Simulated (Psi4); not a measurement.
# TPSS/cc-pVTZ (sweep point 6) run of SiH2 (SMILES [SiH2])

Aim: the vertical ionisation energy of SiH2 at TPSS/cc-pVTZ (sweep point 6), from 2 runs. Input form: a Python script.

Program for the calculation: Psi4 1.11.

4 further runs of the same task are left out: 4 set aside as unsound or not needed.

**Experimental background.**

Silylene is a bent molecule with a singlet ground state, in which silicon keeps a lone pair of largely s character and binds the two hydrogens mainly through its p orbitals, so that the H–Si–H angle lies close to a right angle. Reference works give this angle as 92.5° [1] and, for the effective r₀ structure, 92.1° [4]; the Si–H bond length is given as 0.1516 nm [1].

The compiled rotational constants of the ground vibrational level are A₀ = 8.096 cm⁻¹, B₀ = 7.021 cm⁻¹ and C₀ = 3.700 cm⁻¹ [4]. Zero-point motion lowers them slightly, by roughly 2% or less, from the constants of the static equilibrium geometry.

The lone pair also governs the lowest singlet excitation, Ã ¹B₁ ← X̃¹A₁, which promotes one of its electrons into the empty out-of-plane p orbital. Laser-induced fluorescence in silane or disilane plasmas uses excitation at 580 nm [5]. This wavelength pumps a single vibronic band, and is neither an absorption maximum nor a vertical excitation energy.

For the energy of forming the molecule from the elements, a reference work gives an enthalpy of 273 ± 2 kJ/mol for the singlet at 298 K [3]. Older compiled values are lower: kinetic work is quoted at 243, 248, 254 ± 5 and 256 ± 5 kJ/mol [1], and another compilation gives 245.2 ± 15 kJ/mol at 298 K [2]. Later work supports a value near 273 kJ/mol, which is therefore the one to set beside a calculation. The comparison requires the singlet state, since the triplet lies well above it. As compiled figures, these values suit a general check of structure and energetics better than a fine test of method.

Sources

[1] a printed reference work, on structures and heats of formation of silylenes
[2] a printed reference work, on heats of formation of free radicals
[3] a printed reference work, on enthalpies of formation of free radicals
[4] a printed reference work, on rotational constants and geometry of small molecules
[5] a printed reference work, on laser-induced fluorescence detection of plasma species

This is context; the session makes no direct comparison.

## 1. Starting point

The species is SiH2 (3 atoms), meant as a singlet with charge 0. As SMILES, `[SiH2]`. The coordinates come from a PBE0-D4/def2-TZVP relaxation.

Bond lengths: Si1–H2 1.525 Å, Si1–H3 1.525 Å. Angles: H2–Si1–H3 91.2°.

## 2. A single-point energy at TPSS/cc-pVTZ (sweep point 6)

Input file run.py:

```python
import psi4

psi4.set_memory('1600 MB')
psi4.set_num_threads(1)
psi4.set_output_file('run.log', False)

molecule = psi4.geometry("""
0 1
Si    -0.491200     0.468600    -0.213600
H      0.840300     0.578600     0.522500
H     -0.349100    -1.047200    -0.308900
units angstrom
symmetry c1
""")

psi4.set_options(dict(basis='cc-pVTZ', puream=True, scf_type='pk', dft_radial_points=99, dft_spherical_points=590))

result, w = psi4.energy("tpss", return_wfn=True)
print(f'tpss energy: {result:.10f} Eh')
for k, v in sorted(psi4.core.scalar_variables().items()):
    print(f'{k:45s} {v:18.10f}')
```

Command:

```
$ python run.py
```

run.log:

```text
[...]
  Running in c1 symmetry.
[...]
  Nuclear repulsion =    9.956246036569164
[...]
  Multiplicity = 1
[...]
  Nalpha       = 8
  Nbeta        = 8
[...]
    Number of basis functions: 62
[...]
   @RKS iter   1:  -290.60803205795054   -3.10189e-01   4.25129e-03 ADIIS/DIIS
[...]
   @RKS iter   6:  -290.64289367667027   -4.12389e-07   5.87727e-07 DIIS
[...]
    Orbital Energies [Eh]
    ---------------------
    Doubly Occupied:
       1A    -65.718881     2A     -5.135246     3A     -3.518208
       4A     -3.507235     5A     -3.503947     6A     -0.469076
       7A     -0.299845     8A     -0.219315
[...]
  @RKS Final Energy:  -290.64289367667027
   => Energetics <=
    Nuclear Repulsion Energy =              9.9562460365691638
    One-Electron Energy =                -421.7418087900747423
    Two-Electron Energy =                 142.7332098481680305
    DFT Exchange-Correlation Energy =     -21.5905407713327087
    Empirical Dispersion Energy =           0.0000000000000000
    VV10 Nonlocal Energy =                  0.0000000000000000
    Total Energy =                       -290.6428936766702691
[...]
 Multipole Moments:
 ------------------------------------------------------------------------------------
     Multipole            Electronic (a.u.)      Nuclear  (a.u.)        Total (a.u.)
 ------------------------------------------------------------------------------------
 L = 1.  Multiply by 2.5417464519 to convert [e a0] to [Debye]
 Dipole X            :         -1.3360524            1.3986185            0.0625660
 Dipole Y            :          1.1792290           -1.2344223           -0.0551932
 Dipole Z            :          0.0000000            0.0000000            0.0000000
 Magnitude           :                                                    0.0834314
[...]
```

Standard output:

```text
tpss energy: -290.6428936767 Eh
CURRENT ENERGY                                   -290.6428936767
CURRENT REFERENCE ENERGY                         -290.6428936767
DD SOLVATION ENERGY                                 0.0000000000
DFT FUNCTIONAL TOTAL ENERGY                      -290.6428936767
DFT TOTAL ENERGY                                 -290.6428936767
DFT VV10 ENERGY                                     0.0000000000
DFT XC ENERGY                                     -21.5905407713
GRID ELECTRONS ALPHA                                8.0000000635
GRID ELECTRONS BETA                                 8.0000000635
GRID ELECTRONS TOTAL                               16.0000001270
NUCLEAR REPULSION ENERGY                            9.9562460366
ONE-ELECTRON ENERGY                              -421.7418087901
PCM POLARIZATION ENERGY                             0.0000000000
PE ENERGY                                           0.0000000000
SCF ITERATION ENERGY                             -290.6428936767
SCF ITERATIONS                                      6.0000000000
SCF TOTAL ENERGY                                 -290.6428936767
TWO-ELECTRON ENERGY                               142.7332098482
XC GRID RADIAL POINTS                              99.0000000000
XC GRID SPHERICAL POINTS                          590.0000000000
XC GRID TOTAL POINTS                           167950.0000000000
```

Run time: 8.7 s. Hardware: 1 thread of Intel Xeon Platinum 8375C at 2.90GHz (Ice Lake), shared host; peak memory 1.2 GiB.

## 3. The doublet cation at the same level

Input file run.py:

```python
import psi4

psi4.set_memory('1600 MB')
psi4.set_num_threads(1)
psi4.set_output_file('h2si.out', False)

m = psi4.geometry("""
1 2
Si    -0.491200     0.468600    -0.213600
H      0.840300     0.578600     0.522500
H     -0.349100    -1.047200    -0.308900
symmetry c1
""")

options = {'basis': 'cc-pVTZ', 'reference': 'uks', 'puream': True, 'scf_type': 'pk', 'dft_radial_points': 99, 'dft_spherical_points': 590, 'maxiter': 150}
psi4.set_options(options)

E, wfn = psi4.energy('tpss', molecule=m, return_wfn=True)
print(f'total energy {E:.8f} hartree = {E * 27.211386:.5f} eV')
```

Command:

```
$ python run.py
```

h2si.out:

```text
[...]
  Running in c1 symmetry.
[...]
  Nuclear repulsion =    9.956246036569164
[...]
  Multiplicity = 2
[...]
  Nalpha       = 8
  Nbeta        = 7
[...]
    Number of basis functions: 62
[...]
   @UKS iter   1:  -290.27415893382476    2.36845e-02   3.33080e-03 ADIIS/DIIS
[...]
   @UKS iter   8:  -290.29941260205425   -1.19480e-08   1.04207e-07 DIIS
[...]
   @S^2 Observed:                7.536056743E-01
[...]
    Orbital Energies [Eh]
    ---------------------
    Alpha Occupied:
       1A    -66.070905     2A     -5.482185     3A     -3.864943
       4A     -3.856529     5A     -3.850918     6A     -0.773257
       7A     -0.585982     8A     -0.547972
    Alpha Virtual:
       9A     -0.425666    10A     -0.270338    11A     -0.196852
      12A     -0.100866    13A     -0.093468    14A     -0.086110
      15A     -0.080285    16A     -0.030594    17A     -0.024950
      18A      0.001388    19A      0.069040    20A      0.123330
      21A      0.159125    22A      0.221299    23A      0.440188
      24A      0.486891    25A      0.503138    26A      0.527607
[...]
  @UKS Final Energy:  -290.29941260205425
   => Energetics <=
    Nuclear Repulsion Energy =              9.9562460365691638
    One-Electron Energy =                -416.5228608520818625
    Two-Electron Energy =                 137.5974241993689020
    DFT Exchange-Correlation Energy =     -21.3302219859104270
    Empirical Dispersion Energy =           0.0000000000000000
    VV10 Nonlocal Energy =                  0.0000000000000000
    Total Energy =                       -290.2994126020542467
[...]
 Multipole Moments:
 ------------------------------------------------------------------------------------
     Multipole            Electronic (a.u.)      Nuclear  (a.u.)        Total (a.u.)
 ------------------------------------------------------------------------------------
 L = 1.  Multiply by 2.5417464519 to convert [e a0] to [Debye]
 Dipole X            :         -1.4537142            1.3986185           -0.0550957
 Dipole Y            :          1.2830533           -1.2344223            0.0486310
 Dipole Z            :         -0.0000000            0.0000000           -0.0000000
 Magnitude           :                                                    0.0734882
[...]
```

The script printed:

```text
total energy -290.29941260 hartree = -7899.44937 eV
```

Wall time 17 s (1 thread of Intel Xeon Platinum 8375C at 2.90GHz (Ice Lake), shared host); peak memory 1.2 GiB.

## 4. Summary of results

Level: TPSS/cc-pVTZ (sweep point 6).

| quantity | value |
| --- | --- |
| singlet SiH2: total energy | -290.64289 Eh |
| singlet SiH2: dipole moment | 0.21 D |
| singlet SiH2: HOMO energy | -5.97 eV |
| singlet SiH2: LUMO energy | -3.88 eV |
| singlet SiH2: HOMO–LUMO gap | 2.08 eV |
| doublet cation: total energy | -290.29941 Eh |
| doublet cation: HOMO energy (highest over α and β) | -14.91 eV |
| doublet cation: LUMO energy (lowest over α and β) | -12.70 eV |
| doublet cation: ⟨S²⟩ | 0.754 |
| vertical ionisation energy (to the doublet cation) | 9.347 eV |

In words: Removing an electron at fixed nuclei costs 9.35 eV (902 kJ/mol). The negative HOMO energy of the first species, 5.97 eV, lies 3.38 eV below that difference.
